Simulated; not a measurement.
# BrF: the potential curve near its minimum, part 2 of 3

The task, for BrF: the potential curve near its minimum.

Gaussian bases. Earlier steps stand in the parts before.

### Step 21. Bond length 1.999 Å, PBE-D4/def2-QZVPP

Contents of input.yaml:

```yaml
crystal:
  periodic: [false, false, false]
  atoms:
    - { symbol: F, position_ang: [0.0, 0.0, 0.0] }
    - { symbol: Br, position_ang: [0.0, 0.0, 1.999] }
basis:
  gaussian: { orbitals: def2-QZVPP.json }
hamiltonian:
  xc: pbe
  dispersion: d4
```

Run with:

```sh
$ dft run input.yaml --threads 2 --pin off --max-ram 5120MiB --backend cpu --events-out ev --progress --plain --runs-dir out
```

The program printed, shortened:

```text
Warning: RAYON_NUM_THREADS=2 ignored (pool sized by the plan → 2); use --threads N
[...]
Functional definition: PBE
[...]
660 factors; their error is unknown
[...]
mean field -72751.09397135 eV, -2673.5533909846 hartree, gradient 4.4e-5 eV, S^2 0.000000; 0 other end points of the search recorded, 0 dependent functions left out
reference -72751.09399537 eV, -2673.5533918673 hartree; 22, 22 occupied and 124, 124 virtual orbitals, 660 factors
Total energy: -72751.10915467 eV, -2673.5539489612 hartree
```

Run time: 0.95 s. Hardware: 2 threads of Arm Neoverse V1, shared host; peak memory 0.13 GiB.

### Step 22. Bond length 1.5431 Å, r2SCAN-D4/def2-QZVPP

Contents of input.yaml:

```yaml
crystal:
  periodic: [false, false, false]
  atoms:
    - { symbol: F, position_ang: [0.0, 0.0, 0.0] }
    - { symbol: Br, position_ang: [0.0, 0.0, 1.5431] }
basis:
  gaussian: { orbitals: def2-QZVPP.json }
hamiltonian:
  xc: r2scan
  dispersion: d4
```

Run with:

```sh
$ dft run input.yaml --threads 2 --pin off --max-ram 5120MiB --backend cpu --events-out ev --progress --plain --runs-dir out
```

The program printed, shortened:

```text
Warning: RAYON_NUM_THREADS=2 ignored (pool sized by the plan → 2); use --threads N
[...]
Functional definition: r2SCAN
[...]
660 factors; their error is unknown
[...]
mean field -72761.72426417 eV, -2673.9440470402 hartree, gradient 1.4e-5 eV, S^2 0.000000; 0 other end points of the search recorded, 0 dependent functions left out
reference -72761.72427104 eV, -2673.9440472928 hartree; 22, 22 occupied and 124, 124 virtual orbitals, 660 factors
Total energy: -72761.72748065 eV, -2673.9441652435 hartree
```

It took 2.7 s on 2 threads of Arm Neoverse V1, shared host; peak memory 0.14 GiB.

### Step 23. Bond length 1.6132 Å, r2SCAN-D4/def2-QZVPP

input.yaml: that of step 22 with these lines changed.

```diff
@@ -4,3 +4,3 @@
     - { symbol: F, position_ang: [0.0, 0.0, 0.0] }
-    - { symbol: Br, position_ang: [0.0, 0.0, 1.5431] }
+    - { symbol: Br, position_ang: [0.0, 0.0, 1.6132] }
 basis:
```

Run with:

```sh
$ dft run input.yaml --threads 2 --pin off --max-ram 5120MiB --backend cpu --events-out ev --progress --plain --runs-dir out
```

The program printed, shortened:

```text
Warning: RAYON_NUM_THREADS=2 ignored (pool sized by the plan → 2); use --threads N
[...]
[... 1 set-up line as earlier in the session ...]
[...]
660 factors; their error is unknown
[...]
mean field -72762.29397632 eV, -2673.9649835755 hartree, gradient 5.1e-5 eV, S^2 0.000000; 0 other end points of the search recorded, 0 dependent functions left out
reference -72762.29398327 eV, -2673.9649838310 hartree; 22, 22 occupied and 124, 124 virtual orbitals, 660 factors
Total energy: -72762.29718896 eV, -2673.9651016379 hartree
```

Run time: 2.4 s. Hardware: 2 threads of Arm Neoverse V1, shared host; peak memory 0.15 GiB.

### Step 24. Bond length 1.6746 Å, r2SCAN-D4/def2-QZVPP

input.yaml: that of step 23 with these lines changed.

```diff
@@ -4,3 +4,3 @@
     - { symbol: F, position_ang: [0.0, 0.0, 0.0] }
-    - { symbol: Br, position_ang: [0.0, 0.0, 1.6132] }
+    - { symbol: Br, position_ang: [0.0, 0.0, 1.6746] }
 basis:
```

Run with:

```sh
$ dft run input.yaml --threads 2 --pin off --max-ram 5120MiB --backend cpu --events-out ev --progress --plain --runs-dir out
```

The program printed, shortened:

```text
Warning: RAYON_NUM_THREADS=2 ignored (pool sized by the plan → 2); use --threads N
[...]
[... 1 set-up line as earlier in the session ...]
[...]
660 factors; their error is unknown
[...]
mean field -72762.56224369 eV, -2673.9748422195 hartree, gradient 1.3e-5 eV, S^2 0.000000; 0 other end points of the search recorded, 0 dependent functions left out
reference -72762.56225069 eV, -2673.9748424768 hartree; 22, 22 occupied and 124, 124 virtual orbitals, 660 factors
Total energy: -72762.56545281 eV, -2673.9749601524 hartree
```

It took 1.9 s on 2 threads of Arm Neoverse V1, shared host; peak memory 0.14 GiB.

### Step 25. Bond length 1.7184 Å, r2SCAN-D4/def2-QZVPP

input.yaml: that of step 24 with these lines changed.

```diff
@@ -4,3 +4,3 @@
     - { symbol: F, position_ang: [0.0, 0.0, 0.0] }
-    - { symbol: Br, position_ang: [0.0, 0.0, 1.6746] }
+    - { symbol: Br, position_ang: [0.0, 0.0, 1.7184] }
 basis:
```

Run with:

```sh
$ dft run input.yaml --threads 2 --pin off --max-ram 5120MiB --backend cpu --events-out ev --progress --plain --runs-dir out
```

The program printed, shortened:

```text
Warning: RAYON_NUM_THREADS=2 ignored (pool sized by the plan → 2); use --threads N
[...]
[... 1 set-up line as earlier in the session ...]
[...]
660 factors; their error is unknown
[...]
mean field -72762.65553897 eV, -2673.9782707578 hartree, gradient 2.0e-5 eV, S^2 0.000000; 0 other end points of the search recorded, 0 dependent functions left out
reference -72762.65554600 eV, -2673.9782710163 hartree; 22, 22 occupied and 124, 124 virtual orbitals, 660 factors
Total energy: -72762.65874548 eV, -2673.9783885949 hartree
```

It took 2.3 s on 2 threads of Arm Neoverse V1, shared host; peak memory 0.14 GiB.

### Step 26. Bond length 1.7535 Å, r2SCAN-D4/def2-QZVPP

input.yaml: that of step 25 with these lines changed.

```diff
@@ -4,3 +4,3 @@
     - { symbol: F, position_ang: [0.0, 0.0, 0.0] }
-    - { symbol: Br, position_ang: [0.0, 0.0, 1.7184] }
+    - { symbol: Br, position_ang: [0.0, 0.0, 1.7535] }
 basis:
```

Run with:

```sh
$ dft run input.yaml --threads 2 --pin off --max-ram 5120MiB --backend cpu --events-out ev --progress --plain --runs-dir out
```

The program printed, shortened:

```text
Warning: RAYON_NUM_THREADS=2 ignored (pool sized by the plan → 2); use --threads N
[...]
[... 1 set-up line as earlier in the session ...]
[...]
660 factors; their error is unknown
[...]
mean field -72762.68389112 eV, -2673.9793126801 hartree, gradient 1.8e-5 eV, S^2 0.000000; 0 other end points of the search recorded, 0 dependent functions left out
reference -72762.68389818 eV, -2673.9793129395 hartree; 22, 22 occupied and 124, 124 virtual orbitals, 660 factors
Total energy: -72762.68709549 eV, -2673.9794304385 hartree
```

Wall time 2 s (2 threads of Arm Neoverse V1, shared host); peak memory 0.14 GiB.

### Step 27. Bond length 1.7974 Å, r2SCAN-D4/def2-QZVPP

input.yaml: that of step 26 with these lines changed.

```diff
@@ -4,3 +4,3 @@
     - { symbol: F, position_ang: [0.0, 0.0, 0.0] }
-    - { symbol: Br, position_ang: [0.0, 0.0, 1.7535] }
+    - { symbol: Br, position_ang: [0.0, 0.0, 1.7974] }
 basis:
```

Run with:

```sh
$ dft run input.yaml --threads 2 --pin off --max-ram 5120MiB --backend cpu --events-out ev --progress --plain --runs-dir out
```

The program printed, shortened:

```text
Warning: RAYON_NUM_THREADS=2 ignored (pool sized by the plan → 2); use --threads N
[...]
[... 1 set-up line as earlier in the session ...]
[...]
660 factors; their error is unknown
[...]
mean field -72762.67230599 eV, -2673.9788869344 hartree, gradient 1.8e-5 eV, S^2 0.000000; 0 other end points of the search recorded, 0 dependent functions left out
reference -72762.67231307 eV, -2673.9788871948 hartree; 22, 22 occupied and 124, 124 virtual orbitals, 660 factors
Total energy: -72762.67550762 eV, -2673.9790045923 hartree
```

It took 1.9 s on 2 threads of Arm Neoverse V1, shared host; peak memory 0.14 GiB.

### Step 28. Bond length 1.85 Å, r2SCAN-D4/def2-QZVPP

input.yaml: that of step 27 with these lines changed.

```diff
@@ -4,3 +4,3 @@
     - { symbol: F, position_ang: [0.0, 0.0, 0.0] }
-    - { symbol: Br, position_ang: [0.0, 0.0, 1.7974] }
+    - { symbol: Br, position_ang: [0.0, 0.0, 1.85] }
 basis:
```

Run with:

```sh
$ dft run input.yaml --threads 2 --pin off --max-ram 5120MiB --backend cpu --events-out ev --progress --plain --runs-dir out
```

The program printed, shortened:

```text
Warning: RAYON_NUM_THREADS=2 ignored (pool sized by the plan → 2); use --threads N
[...]
[... 1 set-up line as earlier in the session ...]
[...]
660 factors; their error is unknown
[...]
mean field -72762.60378526 eV, -2673.9763688442 hartree, gradient 2.1e-5 eV, S^2 0.000000; 0 other end points of the search recorded, 0 dependent functions left out
reference -72762.60379237 eV, -2673.9763691055 hartree; 22, 22 occupied and 124, 124 virtual orbitals, 660 factors
Total energy: -72762.60698355 eV, -2673.9764863790 hartree
```

Run time: 2.1 s. Hardware: 2 threads of Arm Neoverse V1, shared host; peak memory 0.15 GiB.

### Step 29. Bond length 1.9113 Å, r2SCAN-D4/def2-QZVPP

input.yaml: that of step 28 with these lines changed.

```diff
@@ -4,3 +4,3 @@
     - { symbol: F, position_ang: [0.0, 0.0, 0.0] }
-    - { symbol: Br, position_ang: [0.0, 0.0, 1.85] }
+    - { symbol: Br, position_ang: [0.0, 0.0, 1.9113] }
 basis:
```

Run with:

```sh
$ dft run input.yaml --threads 2 --pin off --max-ram 5120MiB --backend cpu --events-out ev --progress --plain --runs-dir out
```

The program printed, shortened:

```text
Warning: RAYON_NUM_THREADS=2 ignored (pool sized by the plan → 2); use --threads N
[...]
[... 1 set-up line as earlier in the session ...]
[...]
660 factors; their error is unknown
[...]
mean field -72762.46769789 eV, -2673.9713677256 hartree, gradient 2.1e-5 eV, S^2 0.000000; 0 other end points of the search recorded, 0 dependent functions left out
reference -72762.46770502 eV, -2673.9713679874 hartree; 22, 22 occupied and 124, 124 virtual orbitals, 660 factors
Total energy: -72762.47089223 eV, -2673.9714851151 hartree
```

Wall time 1.9 s (2 threads of Arm Neoverse V1, shared host); peak memory 0.14 GiB.

### Step 30. Bond length 1.999 Å, r2SCAN-D4/def2-QZVPP

input.yaml: that of step 29 with these lines changed.

```diff
@@ -4,3 +4,3 @@
     - { symbol: F, position_ang: [0.0, 0.0, 0.0] }
-    - { symbol: Br, position_ang: [0.0, 0.0, 1.9113] }
+    - { symbol: Br, position_ang: [0.0, 0.0, 1.999] }
 basis:
```

Run with:

```sh
$ dft run input.yaml --threads 2 --pin off --max-ram 5120MiB --backend cpu --events-out ev --progress --plain --runs-dir out
```

The program printed, shortened:

```text
Warning: RAYON_NUM_THREADS=2 ignored (pool sized by the plan → 2); use --threads N
[...]
[... 1 set-up line as earlier in the session ...]
[...]
660 factors; their error is unknown
[...]
mean field -72762.20239768 eV, -2673.9616181226 hartree, gradient 5.7e-5 eV, S^2 0.000000; 0 other end points of the search recorded, 0 dependent functions left out
reference -72762.20240480 eV, -2673.9616183844 hartree; 22, 22 occupied and 124, 124 virtual orbitals, 660 factors
Total energy: -72762.20558645 eV, -2673.9617353078 hartree
```

Run time: 2 s. Hardware: 2 threads of Arm Neoverse V1, shared host; peak memory 0.14 GiB.

### Step 31. Bond length 1.5431 Å, B3LYP-D4/def2-QZVPP

Contents of input.yaml:

```yaml
crystal:
  periodic: [false, false, false]
  atoms:
    - { symbol: F, position_ang: [0.0, 0.0, 0.0] }
    - { symbol: Br, position_ang: [0.0, 0.0, 1.5431] }
basis:
  gaussian: { orbitals: def2-QZVPP.json }
hamiltonian:
  xc: { name: B3LYP }
  dispersion: d4
```

Run with:

```sh
$ dft run input.yaml --threads 2 --pin off --max-ram 5120MiB --backend cpu --events-out ev --progress --plain --runs-dir out
```

The program printed, shortened:

```text
Warning: RAYON_NUM_THREADS=2 ignored (pool sized by the plan → 2); use --threads N
[...]
Functional definition: B3LYP
[...]
733 factors; their error is unknown
[...]
mean field -72764.13493587 eV, -2674.0326375912 hartree, gradient 1.0e-5 eV, S^2 0.000000; 0 other end points of the search recorded, 0 dependent functions left out
reference -72764.13510106 eV, -2674.0326436617 hartree; 22, 22 occupied and 124, 124 virtual orbitals, 733 factors
Total energy: -72764.16064105 eV, -2674.0335822391 hartree
```

Wall time 1.4 s (2 threads of Arm Neoverse V1, shared host); peak memory 0.22 GiB.

### Step 32. Bond length 1.6132 Å, B3LYP-D4/def2-QZVPP

input.yaml: that of step 31 with these lines changed.

```diff
@@ -4,3 +4,3 @@
     - { symbol: F, position_ang: [0.0, 0.0, 0.0] }
-    - { symbol: Br, position_ang: [0.0, 0.0, 1.5431] }
+    - { symbol: Br, position_ang: [0.0, 0.0, 1.6132] }
 basis:
```

Run with:

```sh
$ dft run input.yaml --threads 2 --pin off --max-ram 5120MiB --backend cpu --events-out ev --progress --plain --runs-dir out
```

The program printed, shortened:

```text
Warning: RAYON_NUM_THREADS=2 ignored (pool sized by the plan → 2); use --threads N
[...]
[... 1 set-up line as earlier in the session ...]
[...]
733 factors; their error is unknown
[...]
mean field -72764.72299724 eV, -2674.0542484478 hartree, gradient 6.0e-6 eV, S^2 0.000000; 0 other end points of the search recorded, 0 dependent functions left out
reference -72764.72316020 eV, -2674.0542544366 hartree; 22, 22 occupied and 124, 124 virtual orbitals, 733 factors
Total energy: -72764.74865283 eV, -2674.0551912732 hartree
```

It took 1.3 s on 2 threads of Arm Neoverse V1, shared host; peak memory 0.22 GiB.

### Step 33. Bond length 1.6746 Å, B3LYP-D4/def2-QZVPP

input.yaml: that of step 32 with these lines changed.

```diff
@@ -4,3 +4,3 @@
     - { symbol: F, position_ang: [0.0, 0.0, 0.0] }
-    - { symbol: Br, position_ang: [0.0, 0.0, 1.6132] }
+    - { symbol: Br, position_ang: [0.0, 0.0, 1.6746] }
 basis:
```

Run with:

```sh
$ dft run input.yaml --threads 2 --pin off --max-ram 5120MiB --backend cpu --events-out ev --progress --plain --runs-dir out
```

The program printed, shortened:

```text
Warning: RAYON_NUM_THREADS=2 ignored (pool sized by the plan → 2); use --threads N
[...]
[... 1 set-up line as earlier in the session ...]
[...]
733 factors; their error is unknown
[...]
mean field -72765.00526186 eV, -2674.0646214814 hartree, gradient 4.7e-6 eV, S^2 0.000000; 0 other end points of the search recorded, 0 dependent functions left out
reference -72765.00542345 eV, -2674.0646274198 hartree; 22, 22 occupied and 124, 124 virtual orbitals, 733 factors
Total energy: -72765.03086973 eV, -2674.0655625533 hartree
```

Wall time 1.3 s (2 threads of Arm Neoverse V1, shared host); peak memory 0.22 GiB.

### Step 34. Bond length 1.7184 Å, B3LYP-D4/def2-QZVPP

input.yaml: that of step 33 with these lines changed.

```diff
@@ -4,3 +4,3 @@
     - { symbol: F, position_ang: [0.0, 0.0, 0.0] }
-    - { symbol: Br, position_ang: [0.0, 0.0, 1.6746] }
+    - { symbol: Br, position_ang: [0.0, 0.0, 1.7184] }
 basis:
```

Run with:

```sh
$ dft run input.yaml --threads 2 --pin off --max-ram 5120MiB --backend cpu --events-out ev --progress --plain --runs-dir out
```

The program printed, shortened:

```text
Warning: RAYON_NUM_THREADS=2 ignored (pool sized by the plan → 2); use --threads N
[...]
[... 1 set-up line as earlier in the session ...]
[...]
733 factors; their error is unknown
[...]
mean field -72765.10748070 eV, -2674.0683779544 hartree, gradient 2.1e-5 eV, S^2 0.000000; 0 other end points of the search recorded, 0 dependent functions left out
reference -72765.10764186 eV, -2674.0683838768 hartree; 22, 22 occupied and 124, 124 virtual orbitals, 733 factors
Total energy: -72765.13305189 eV, -2674.0693176783 hartree
```

Wall time 1.3 s (2 threads of Arm Neoverse V1, shared host); peak memory 0.22 GiB.

### Step 35. Bond length 1.7535 Å, B3LYP-D4/def2-QZVPP

input.yaml: that of step 34 with these lines changed.

```diff
@@ -4,3 +4,3 @@
     - { symbol: F, position_ang: [0.0, 0.0, 0.0] }
-    - { symbol: Br, position_ang: [0.0, 0.0, 1.7184] }
+    - { symbol: Br, position_ang: [0.0, 0.0, 1.7535] }
 basis:
```

Run with:

```sh
$ dft run input.yaml --threads 2 --pin off --max-ram 5120MiB --backend cpu --events-out ev --progress --plain --runs-dir out
```

The program printed, shortened:

```text
Warning: RAYON_NUM_THREADS=2 ignored (pool sized by the plan → 2); use --threads N
[...]
[... 1 set-up line as earlier in the session ...]
[...]
733 factors; their error is unknown
[...]
mean field -72765.14238426 eV, -2674.0696606366 hartree, gradient 2.5e-5 eV, S^2 0.000000; 0 other end points of the search recorded, 0 dependent functions left out
reference -72765.14254538 eV, -2674.0696665575 hartree; 22, 22 occupied and 124, 124 virtual orbitals, 733 factors
Total energy: -72765.16792425 eV, -2674.0705992141 hartree
```

Run time: 1.2 s. Hardware: 2 threads of Arm Neoverse V1, shared host; peak memory 0.22 GiB.

### Step 36. Bond length 1.7974 Å, B3LYP-D4/def2-QZVPP

input.yaml: that of step 35 with these lines changed.

```diff
@@ -4,3 +4,3 @@
     - { symbol: F, position_ang: [0.0, 0.0, 0.0] }
-    - { symbol: Br, position_ang: [0.0, 0.0, 1.7535] }
+    - { symbol: Br, position_ang: [0.0, 0.0, 1.7974] }
 basis:
```

Run with:

```sh
$ dft run input.yaml --threads 2 --pin off --max-ram 5120MiB --backend cpu --events-out ev --progress --plain --runs-dir out
```

The program printed, shortened:

```text
Warning: RAYON_NUM_THREADS=2 ignored (pool sized by the plan → 2); use --threads N
[...]
[... 1 set-up line as earlier in the session ...]
[...]
733 factors; their error is unknown
[...]
mean field -72765.13826651 eV, -2674.0695093120 hartree, gradient 3.2e-5 eV, S^2 0.000000; 0 other end points of the search recorded, 0 dependent functions left out
reference -72765.13842787 eV, -2674.0695152420 hartree; 22, 22 occupied and 124, 124 virtual orbitals, 733 factors
Total energy: -72765.16376494 eV, -2674.0704463619 hartree
```

It took 1.2 s on 2 threads of Arm Neoverse V1, shared host; peak memory 0.22 GiB.

### Step 37. Bond length 1.85 Å, B3LYP-D4/def2-QZVPP

input.yaml: that of step 36 with these lines changed.

```diff
@@ -4,3 +4,3 @@
     - { symbol: F, position_ang: [0.0, 0.0, 0.0] }
-    - { symbol: Br, position_ang: [0.0, 0.0, 1.7974] }
+    - { symbol: Br, position_ang: [0.0, 0.0, 1.85] }
 basis:
```

Run with:

```sh
$ dft run input.yaml --threads 2 --pin off --max-ram 5120MiB --backend cpu --events-out ev --progress --plain --runs-dir out
```

The program printed, shortened:

```text
Warning: RAYON_NUM_THREADS=2 ignored (pool sized by the plan → 2); use --threads N
[...]
[... 1 set-up line as earlier in the session ...]
[...]
733 factors; their error is unknown
[...]
mean field -72765.07766697 eV, -2674.0672823202 hartree, gradient 8.0e-5 eV, S^2 0.000000; 0 other end points of the search recorded, 0 dependent functions left out
reference -72765.07782887 eV, -2674.0672882697 hartree; 22, 22 occupied and 124, 124 virtual orbitals, 733 factors
Total energy: -72765.10311140 eV, -2674.0682173857 hartree
```

It took 1.2 s on 2 threads of Arm Neoverse V1, shared host; peak memory 0.22 GiB.

### Step 38. Bond length 1.9113 Å, B3LYP-D4/def2-QZVPP

input.yaml: that of step 37 with these lines changed.

```diff
@@ -4,3 +4,3 @@
     - { symbol: F, position_ang: [0.0, 0.0, 0.0] }
-    - { symbol: Br, position_ang: [0.0, 0.0, 1.85] }
+    - { symbol: Br, position_ang: [0.0, 0.0, 1.9113] }
 basis:
```

Run with:

```sh
$ dft run input.yaml --threads 2 --pin off --max-ram 5120MiB --backend cpu --events-out ev --progress --plain --runs-dir out
```

The program printed, shortened:

```text
Warning: RAYON_NUM_THREADS=2 ignored (pool sized by the plan → 2); use --threads N
[...]
[... 1 set-up line as earlier in the session ...]
[...]
733 factors; their error is unknown
[...]
mean field -72764.94949535 eV, -2674.0625720998 hartree, gradient 4.4e-5 eV, S^2 0.000000; 0 other end points of the search recorded, 0 dependent functions left out
reference -72764.94965784 eV, -2674.0625780713 hartree; 22, 22 occupied and 124, 124 virtual orbitals, 733 factors
Total energy: -72764.97487037 eV, -2674.0635046146 hartree
```

It took 1.2 s on 2 threads of Arm Neoverse V1, shared host; peak memory 0.22 GiB.

### Step 39. Bond length 1.999 Å, B3LYP-D4/def2-QZVPP

input.yaml: that of step 38 with these lines changed.

```diff
@@ -4,3 +4,3 @@
     - { symbol: F, position_ang: [0.0, 0.0, 0.0] }
-    - { symbol: Br, position_ang: [0.0, 0.0, 1.9113] }
+    - { symbol: Br, position_ang: [0.0, 0.0, 1.999] }
 basis:
```

Run with:

```sh
$ dft run input.yaml --threads 2 --pin off --max-ram 5120MiB --backend cpu --events-out ev --progress --plain --runs-dir out
```

The program printed, shortened:

```text
Warning: RAYON_NUM_THREADS=2 ignored (pool sized by the plan → 2); use --threads N
[...]
[... 1 set-up line as earlier in the session ...]
[...]
733 factors; their error is unknown
[...]
mean field -72764.69306881 eV, -2674.0531485984 hartree, gradient 2.3e-5 eV, S^2 0.000000; 0 other end points of the search recorded, 0 dependent functions left out
reference -72764.69323141 eV, -2674.0531545737 hartree; 22, 22 occupied and 124, 124 virtual orbitals, 733 factors
Total energy: -72764.71833092 eV, -2674.0540769637 hartree
```

Wall time 1.3 s (2 threads of Arm Neoverse V1, shared host); peak memory 0.21 GiB.

### Step 40. Bond length 1.5431 Å, CCSD(T)/def2-QZVPP

Contents of input.yaml:

```yaml
crystal:
  periodic: [false, false, false]
  atoms:
    - { symbol: F, position_ang: [0.0, 0.0, 0.0] }
    - { symbol: Br, position_ang: [0.0, 0.0, 1.5431] }
basis:
  gaussian: { orbitals: def2-QZVPP.json }
correlation:
  method: ccsd_t
```

Run with:

```sh
$ dft run input.yaml --threads 2 --pin off --max-ram 5120MiB --backend cpu --events-out ev --progress --plain --runs-dir out
```

The program printed, shortened:

```text
Warning: RAYON_NUM_THREADS=2 ignored (pool sized by the plan → 2); use --threads N
[...]
Functional definition: HF
[...]
957 factors; integrals over basis functions are off by at most 9.4e-4 eV
[...]
mean field -72704.95791014 eV, -2671.8579220071 hartree, gradient 2.4e-6 eV, S^2 0.000000; 0 other end points of the search recorded, 0 dependent functions left out
10 core orbitals not correlated: weight in the atoms' cores, before any rotation towards them, 1.000 or more for the frozen orbitals, at most 0.000 for the correlated occupied ones
reference -72704.95791014 eV, -2671.8579220071 hartree; 12, 12 occupied and 124, 124 virtual orbitals, 957 factors
second order -23.44992711 eV of doubles, -0.00000000 eV of singles
cycle   1  -22.59416921 eV  change    8.6e-1 eV  update   7.5e-2
[...]
cycle   9  -23.00807026 eV  change   -7.4e-6 eV  update   5.2e-6
perturbative correction -0.57215154 eV, -0.0210261811 hartree
Total energy: -72728.53813193 eV, -2672.7244791749 hartree
```

It took 6.7 s on 2 threads of Arm Neoverse V1, shared host; peak memory 0.6 GiB.

(Part 2 of 3 ends here.)
